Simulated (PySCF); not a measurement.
# B2PLYP/STO-6G run of SbH3 (SMILES [H][Sb]([H])[H])

Aim: the vertical singlet–triplet gap of SbH3 at B2PLYP/STO-6G, from 2 runs. The job is set up through a Python script.

The results are computed with PySCF 2.14.0.

10 further runs of the same task are left out: 10 set aside as unsound or not needed.

**What is known from experiment.**

The values are for the gas and come from reference works. The best established concern the shape of the molecule, a threefold-symmetric pyramid with bond angles close to 90°. Microwave spectroscopy gives an Sb–H bond length of 1.704 Å and an H–Sb–H angle of 91.6° [6]. Other compiled bond lengths are 1.7073 ± 0.0025 Å [5] and, as an effective ground-state (r₀) length, 1.71 Å [4]. Other compiled angles are 91.5° [9] and 91.7° [8]. Among these values the lengths span 0.006 Å and the angles 0.2°. The compiled rotational constant is 2.94 cm⁻¹ [4]. It fits this geometry if it refers to rotation about an axis perpendicular to the threefold axis; the constant about the threefold axis itself would be near 2.8 cm⁻¹.

The four fundamentals are equally well placed. Infrared/Raman spectroscopy of the gas puts the symmetric Sb–H stretch ν₁ at 1891 cm⁻¹ and the degenerate stretch ν₃ at 1894 cm⁻¹, so the two nearly coincide [12]. The same source gives 782 cm⁻¹ for the symmetric deformation ν₂ and 831 cm⁻¹ for the degenerate deformation ν₄ [12]. The compiled values 781.5 and 830.9 cm⁻¹ [10] are the same to within rounding. In SbD₃, ν₄ falls to 593 cm⁻¹ [11], lower by a factor of about 1.4, as expected for a motion carried almost wholly by the light atoms.

The first ionisation energy is 9.54 ± 0.03 eV [7], and the ultraviolet absorption has a maximum at 197 nm [13], or about 6.3 eV. The bond dissociation energy for H₂Sb–H is given as 288.3 kJ/mol [13]; the source heads it as a well depth, but it appears to be a dissociation enthalpy near 298 K. Against a static calculation, anharmonicity places the observed stretching fundamentals some 70 cm⁻¹ below the harmonic wavenumbers, and zero-point energy places the H₂Sb–H dissociation energy at 0 K roughly 20 kJ/mol below the well depth; the enthalpy at 298 K lies roughly 6 kJ/mol above the 0 K value.

The electric dipole moment is small. A compiled value of 0.116 D goes back to work of 1951 [15], and the 0.12 D given elsewhere [14] agrees with it to two figures.

The nuclear quadrupole coupling constants e²Qq are also old, from work of 1955. For SbH₃ they are 458.7 ± 0.8 MHz for ¹²¹Sb and 586.0 ± 0.8 MHz for ¹²³Sb [15]. For SbD₃ they are 465.4 ± 0.8 and 592.8 ± 0.8 MHz [15]. Deuteration thus raises the constant by nearly 7 MHz for either nucleus, well beyond the quoted uncertainties. In both species the ¹²³Sb constant is larger by rather more than a quarter, in keeping with the larger quadrupole moment of that nucleus.

The least settled quantity here is the enthalpy of formation of the gas from the elements. The compiled values of 34.681 kcal/mol at 298.15 K [1] and 145.11 kJ/mol [3] are the same figure in different units. Another compiled value at 298.15 K is 34 kcal/mol [2], lower by about 0.7 kcal/mol, which is more than rounding explains.

Sources

[1] a printed reference work, on standard thermochemical properties of inorganic compounds
[2] a printed reference work, on standard thermodynamic data of elements and inorganic compounds
[3] a printed reference work, on standard thermodynamic data of inorganic and small organic substances
[4] a printed reference work, on rotational constants and geometries of four-atomic molecules
[5] a printed reference work, on bonding and structure of organoarsenic and organoantimony compounds
[6] a printed reference work, on gas-phase molecular structures of inorganic molecules
[7] a printed reference work, on ionisation energies of gas-phase atoms and small molecules
[8] a printed reference work, on bond lengths and angles of gas-phase molecules
[9] a printed reference work, on XH stretching frequencies of simple hydrides
[10] a printed reference work, on vibrational frequencies and rotational constants of small molecules
[11] a printed reference work, on vibrational frequencies of pyramidal XH3 molecules
[12] a printed reference work, on spectroscopy and analysis of organoarsenic and related compounds
[13] a printed reference work, on structure and properties of AH3 type molecules
[14] a printed reference work, on dielectric and dipole properties of inorganic substances
[15] a printed reference work, on properties of arsenic, antimony and bismuth trihydrides

This is context; the session makes no direct comparison.

## (1) The structure to begin with

SbH3 has 4 atoms, charge 0, and is taken as a singlet. SMILES: `[H][Sb]([H])[H]`. Geometry: a GFN2-xTB relaxation, a rough one for these elements and not checked as a minimum.

Bond lengths: Sb1–H2 1.686 Å, Sb1–H3 1.685 Å, Sb1–H4 1.686 Å. Angles: H2–Sb1–H3 88.9°, H2–Sb1–H4 88.6°, H3–Sb1–H4 88.8°.

## (2) A single-point energy at B2PLYP/STO-6G

Input file input.xyz:

```xyz
4

Sb    -0.005390     0.006960     0.745310
H      1.362810    -0.030960    -0.238400
H     -0.656650     1.191140    -0.261420
H     -0.700770    -1.167140    -0.245490
```

Input file job.py:

```python
# SbH3
from pyscf import gto, dft, mp

molecule = gto.Mole()
molecule.atom = 'input.xyz'
molecule.basis = 'sto-6g'
molecule.max_memory = 1860
molecule.verbose = 3
molecule.spin = 0
molecule.build()

mf = dft.RKS(molecule, xc='0.53*HF + 0.47*B88, 0.73*LYP')
mf.grids.level = 5
mf.conv_tol = 1e-10
mf.kernel()
if not mf.converged:
    mf = mf.newton().run(mf.mo_coeff, mf.mo_occ)

pt = mp.MP2(mf, frozen=18).run()
etot = mf.e_tot + 0.27 * pt.e_corr
print('PT2 part  %.8f' % (0.27 * pt.e_corr))
print('E = %.10f Eh' % etot)
```

Command:

```bash
$ OMP_NUM_THREADS=1 python job.py
```

Output:

```text
converged SCF energy = -6287.11040097712
E(RMP2) = -6287.16005709673  E_corr = -0.0496561196134217
E(SCS-RMP2) = -6287.16988569137  E_corr = -0.0594847142498536
PT2 part  -0.01340715
E = -6287.1238081294 Eh
```

Run time: 4.2 s. Hardware: 1 thread of Arm Neoverse V1, shared host; peak memory 0.23 GiB.

## (3) The triplet at the same level

Input file job.py:

```python
from pyscf import gto, dft, mp

mol = gto.Mole()
mol.atom = 'Sb -0.005390 0.006960 0.745310; H 1.362810 -0.030960 -0.238400; H -0.656650 1.191140 -0.261420; H -0.700770 -1.167140 -0.245490'
mol.spin = 2
mol.basis = 'sto-6g'
mol.verbose = 3
mol.max_memory = 1860
mol.build()

mf = dft.UKS(mol, xc='0.53*HF + 0.47*B88, 0.73*LYP')
mf.grids.level = 5
mf.conv_tol = 1e-10
mf.kernel()
if not mf.converged:
    mf = mf.newton().run(mf.mo_coeff, mf.mo_occ)

pt = mp.MP2(mf, frozen=18).run()
energy = mf.e_tot + 0.27 * pt.e_corr
print('PT2 part  %.8f' % (0.27 * pt.e_corr))
print('E(%s) = %.9f' % ('B2PLYP', energy))
```

Command:

```bash
$ OMP_NUM_THREADS=1 python job.py
```

Output:

```text
WARN: HOMO -0.131968252291494 >= LUMO -0.522392991717439

WARN: HOMO 0.0744380795698421 >= LUMO -0.0132099265018153

WARN: HOMO 0.0592874589415313 >= LUMO -0.0399302260503828

WARN: HOMO 0.0582732326618063 >= LUMO -0.0363573178759173

WARN: HOMO 0.0563135902646902 >= LUMO -0.035591444993226

WARN: HOMO 0.0559937539895737 >= LUMO -0.0357043363158189

WARN: HOMO 0.0558585244641517 >= LUMO -0.0356752946064359

WARN: HOMO 0.0558148136463434 >= LUMO -0.0356316639012775

WARN: HOMO 0.0557860477557884 >= LUMO -0.0356250527399612

WARN: HOMO 0.0557378902299204 >= LUMO -0.0355984986056843

WARN: HOMO 0.0420433834187044 >= LUMO -0.0335209352259982

WARN: HOMO 0.0478273199449545 >= LUMO -0.0343792281180056

WARN: HOMO 0.0497253224151766 >= LUMO -0.0346699398816098

WARN: HOMO 0.0572971693543791 >= LUMO -0.0356634674794997

WARN: HOMO 0.0561531821215 >= LUMO -0.0354468954661367

WARN: HOMO 0.0518985328113237 >= LUMO -0.0349333551340149

WARN: HOMO 0.0537249766967683 >= LUMO -0.0351058889616684

WARN: HOMO 0.0549546268082193 >= LUMO -0.0352594608717104

WARN: HOMO 0.0550261642077367 >= LUMO -0.0352648331390968

WARN: HOMO 0.0550281651821442 >= LUMO -0.0352637002479604

WARN: HOMO 0.0550250127829275 >= LUMO -0.0352636513068586

converged SCF energy = -6286.84934118422  <S^2> = 2.0059435  2S+1 = 3.0039597
E(UMP2) = -6286.88802787991  E_corr = -0.0386866956967022
E(SCS-UMP2) = -6286.89526413182  E_corr = -0.0459229476066259
PT2 part  -0.01044541
E(B2PLYP) = -6286.859786592
```

Wall time 11 s (1 thread of Arm Neoverse V1, shared host); peak memory 0.25 GiB.

## (4) Outcome

At B2PLYP/STO-6G, 18 core orbitals frozen:

| quantity | value |
| --- | --- |
| singlet: total energy | -6287.12381 Eh |
| singlet: dipole moment (SCF part) | 0.77 D |
| singlet: HOMO energy (SCF part's orbitals) | -5.50 eV |
| singlet: LUMO energy (SCF part's orbitals) | 6.22 eV |
| singlet: HOMO–LUMO gap (SCF part's orbitals) | 11.72 eV |
| triplet: total energy | -6286.85979 Eh |
| triplet: dipole moment (SCF part) | 2.16 D |
| triplet: ⟨S²⟩ | 2.006 |
| vertical energy of the triplet above the singlet | 7.184 eV |

What this shows: At this shape the triplet lies 7.18 eV (166 kcal/mol) above the singlet. In a minimal basis such a difference can be off by several eV, whatever the method. Relativity is left out (singlet) although the molecule holds a heavy atom. Mulliken charges (triplet) run from -0.21 on H4 to +0.45 on Sb1. Relativity is left out (triplet) although the molecule holds a heavy atom.
